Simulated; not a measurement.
**A workflow on GeH3F (GeFH3)**

Aim: a single-point energy (HF/def2-mTZVP), then the energy (CASCI(8,7)/def2-mTZVP), then the energy (CCSD(T)/def2-mTZVP) of GeH3F (GeFH3). 

Program for the calculation: unnamed code.

1 further run of the same task is left out (for a known fault of the program).

**What is known from experiment.**

Vibrational spectroscopy of the gas gives all six fundamentals of this C₃ᵥ molecule, here as compiled values. The Ge–H stretches lie at 2120.6 cm⁻¹ (ν₁, a₁) and 2131.8 cm⁻¹ (ν₄, e) [1]. The GeH₃ deformations follow at 859.0 cm⁻¹ (ν₂, a₁) and 874.2 cm⁻¹ (ν₅, e), the Ge–F stretch at 689.1 cm⁻¹ (ν₃, a₁) and the GeH₃ rock at 642.5 cm⁻¹ (ν₆, e) [1]. These are observed fundamentals, so they include anharmonicity. It matters most for the Ge–H stretches, where harmonic wavenumbers lie higher by very roughly 70 cm⁻¹.

Microwave and infrared spectroscopy together give a Ge–F bond length of 1.732 Å in the gas, also a compiled value [2]. Zero-point motion generally makes a bond length derived from rotational constants slightly longer than the equilibrium one, here by perhaps a few thousandths of an ångström.

Photoelectron spectroscopy of the gas gives a compiled vertical ionisation energy of 12.3 eV for the 2e orbital [3]. The label counts valence orbitals only, since an all-electron numbering would also include e orbitals of the germanium core. The matching calculated quantity is the energy difference between cation and neutral molecule, both at the neutral geometry; an adiabatic value would also include the relaxation of the cation.

Sources

[1] a printed reference work, on vibrational frequencies of small polyatomic molecules
[2] a printed reference work, on gas-phase molecular structures, bond lengths and angles
[3] a printed reference work, on photoelectron ionization energies of small inorganic molecules

This is context; the session makes no direct comparison.

### 1 The structure to begin with

The species is GeH3F (5 atoms), meant as a singlet with charge 0. As SMILES, `[H][Ge]([H])([H])[F]`. The shape comes from GFN2-xTB, which is rough for such elements, and wasn't checked as a minimum.

Bond lengths: Ge1–F2 1.735 Å, Ge1–H3 1.493 Å, Ge1–H4 1.492 Å, Ge1–H5 1.493 Å. Angles: F2–Ge1–H3 103.4°, F2–Ge1–H4 103.3°, F2–Ge1–H5 103.4°, H3–Ge1–H4 114.7°, H3–Ge1–H5 114.9°, H4–Ge1–H5 114.9°.

### 2 A single-point energy at HF/def2-mTZVP (run 1)

molecule.yaml reads:

```yaml
crystal:
  periodic: [false, false, false]
  atoms:
    - {symbol: Ge, position_ang: [-0.001260, 0.000720, -0.139740]}
    - {symbol: F, position_ang: [0.010260, -0.018210, 1.594920]}
    - {symbol: H, position_ang: [1.448570, 0.011740, -0.494610]}
    - {symbol: H, position_ang: [-0.731820, 1.260740, -0.465520]}
    - {symbol: H, position_ang: [-0.725750, -1.254990, -0.495050]}
basis:
  gaussian:
    orbitals: def2-mTZVP
hamiltonian:
  xc: hf
output:
  orbitals: {seedname: orbitals}
```

On the command line:

```bash
$ dft run molecule.yaml --threads 1 --pin off --max-ram 2610MiB --events-out events.jsonl --progress --plain --runs-dir runs
```

Output:

```text
Warning: RAYON_NUM_THREADS=1 ignored (pool sized by the plan → 1); use --threads N
Functional definition: HF
  name "HF"
  exchange = exact_x
  correlation = 0
595 factors; integrals over basis functions are off by at most 1.2e-3 eV
mean field evaluation 1: about -59226.8698 eV, gradient 2.9e1 eV
mean field evaluation 2: about -59226.8914 eV, gradient 2.9e1 eV
mean field evaluation 4: about -59228.5333 eV, gradient 1.7e0 eV
mean field evaluation 8: about -59228.5507 eV, gradient 1.6e-1 eV
mean field -59228.55071456 eV, -2176.6090922065 hartree, gradient 2.5e-5 eV, S^2 0.000000; 0 other end points of the search recorded, 0 dependent functions left out
reference -59228.55071456 eV, -2176.6090922065 hartree; 22, 22 occupied and 42, 42 virtual orbitals, 595 factors
Total energy: -59228.55071456 eV, -2176.6090922065 hartree
```

Wall time 0.58 s (1 thread of Intel Xeon Platinum 8375C at 2.90GHz (Ice Lake), shared host); peak memory 0.11 GiB.

### 3 A single-point energy at CASCI(8,7)/def2-mTZVP (run 2)

run.yaml reads:

```yaml
crystal:
  periodic: [false, false, false]
  atoms:
    - {symbol: Ge, position_ang: [-0.001260, 0.000720, -0.139740]}
    - {symbol: F, position_ang: [0.010260, -0.018210, 1.594920]}
    - {symbol: H, position_ang: [1.448570, 0.011740, -0.494610]}
    - {symbol: H, position_ang: [-0.731820, 1.260740, -0.465520]}
    - {symbol: H, position_ang: [-0.725750, -1.254990, -0.495050]}
basis:
  gaussian:
    orbitals: def2-mTZVP
correlation:
  active_space:
    window: {electrons: 8, orbitals: 7}
    shells: [{species: Ge, l: p, shell: 4}, {species: F, l: p, shell: 2}, {species: H, l: s, shell: 1}]
    fixed_orbitals: true
```

On the command line:

```bash
$ dft run run.yaml --threads 1 --pin off --max-ram 2610MiB --events-out events.jsonl --progress --plain --runs-dir runs
```

Output:

```text
Warning: RAYON_NUM_THREADS=1 ignored (pool sized by the plan → 1); use --threads N
Functional definition: HF
  name "HF"
  exchange = exact_x
  correlation = 0
595 factors; integrals over basis functions are off by at most 1.2e-3 eV
mean field evaluation 1: about -59226.8698 eV, gradient 2.9e1 eV
mean field evaluation 2: about -59226.8914 eV, gradient 2.9e1 eV
mean field evaluation 4: about -59228.5333 eV, gradient 1.7e0 eV
mean field evaluation 8: about -59228.5507 eV, gradient 1.6e-1 eV
mean field -59228.55071456 eV, -2176.6090922065 hartree, gradient 2.8e-6 eV, S^2 0.000000; 0 other end points of the search recorded, 0 dependent functions left out
reference -59228.55071456 eV, -2176.6090922065 hartree; 22, 22 occupied and 42, 42 virtual orbitals, 595 factors
state -59228.82258477 eV, -2176.6190832525 hartree
Total energy: -59228.82258477 eV, -2176.6190832525 hartree
```

It took 0.71 s on 1 thread of Intel Xeon Platinum 8375C at 2.90GHz (Ice Lake), shared host; peak memory 0.11 GiB.

### 4 A single-point energy at CCSD(T)/def2-mTZVP (run 11)

in.yaml reads:

```yaml
crystal:
  periodic: [false, false, false]
  atoms:
    - symbol: Ge
      position_ang: [-0.001260, 0.000720, -0.139740]
    - symbol: F
      position_ang: [0.010260, -0.018210, 1.594920]
    - symbol: H
      position_ang: [1.448570, 0.011740, -0.494610]
    - symbol: H
      position_ang: [-0.731820, 1.260740, -0.465520]
    - symbol: H
      position_ang: [-0.725750, -1.254990, -0.495050]
basis:
  gaussian:
    orbitals: def2-mTZVP
correlation:
  method: ccsd_t
```

On the command line:

```bash
$ dft run in.yaml --threads 1 --pin off --max-ram 2610MiB --events-out events.jsonl --progress --plain --runs-dir runs
```

Output (excerpt; [...] marks lines left out):

```text
Warning: RAYON_NUM_THREADS=1 ignored (pool sized by the plan → 1); use --threads N
Functional definition: HF
  name "HF"
[...]
595 factors; integrals over basis functions are off by at most 1.2e-3 eV
[...]
mean field -59228.55071456 eV, -2176.6090922065 hartree, gradient 2.8e-6 eV, S^2 0.000000; 0 other end points of the search recorded, 0 dependent functions left out
10 core orbitals not correlated: weight in the atoms' cores, before any rotation towards them, 1.000 or more for the frozen orbitals, at most 0.000 for the correlated occupied ones
reference -59228.55071456 eV, -2176.6090922065 hartree; 12, 12 occupied and 42, 42 virtual orbitals, 595 factors
second order -10.97258668 eV of doubles, -0.00000000 eV of singles
cycle   1  -10.77061197 eV  change    2.0e-1 eV  update   8.8e-2
[...]
cycle   9  -11.21679062 eV  change   -1.0e-5 eV  update   9.0e-6
perturbative correction -0.30357998 eV, -0.0111563585 hartree
Total energy: -59240.07108516 eV, -2177.0324580171 hartree
```

Run time: 2.4 s. Hardware: 1 thread of Intel Xeon Platinum 8375C at 2.90GHz (Ice Lake), shared host; peak memory 0.15 GiB.

### 5 Summary of results

```
                                                                quantity           value
                                      run 1, HF/def2-mTZVP: total energy  -2176.60909 Eh
                                       run 1, HF/def2-mTZVP: HOMO energy       -13.45 eV
                                       run 1, HF/def2-mTZVP: LUMO energy         2.90 eV
                                     run 1, HF/def2-mTZVP: HOMO–LUMO gap        16.35 eV
                              run 2, CASCI(8,7)/def2-mTZVP: total energy  -2176.61908 Eh
                                run 11, CCSD(T)/def2-mTZVP: total energy  -2177.03246 Eh
run 11, CCSD(T)/def2-mTZVP: correlation energy (10 core orbitals frozen)      -423.4 mEh
                              run 11, CCSD(T)/def2-mTZVP: (T) correction      -11.16 mEh
                               run 11, CCSD(T)/def2-mTZVP: T1 diagnostic           0.012
```

The triples (run 11, CCSD(T)/def2-mTZVP) make up 2.6 % of the correlation energy.
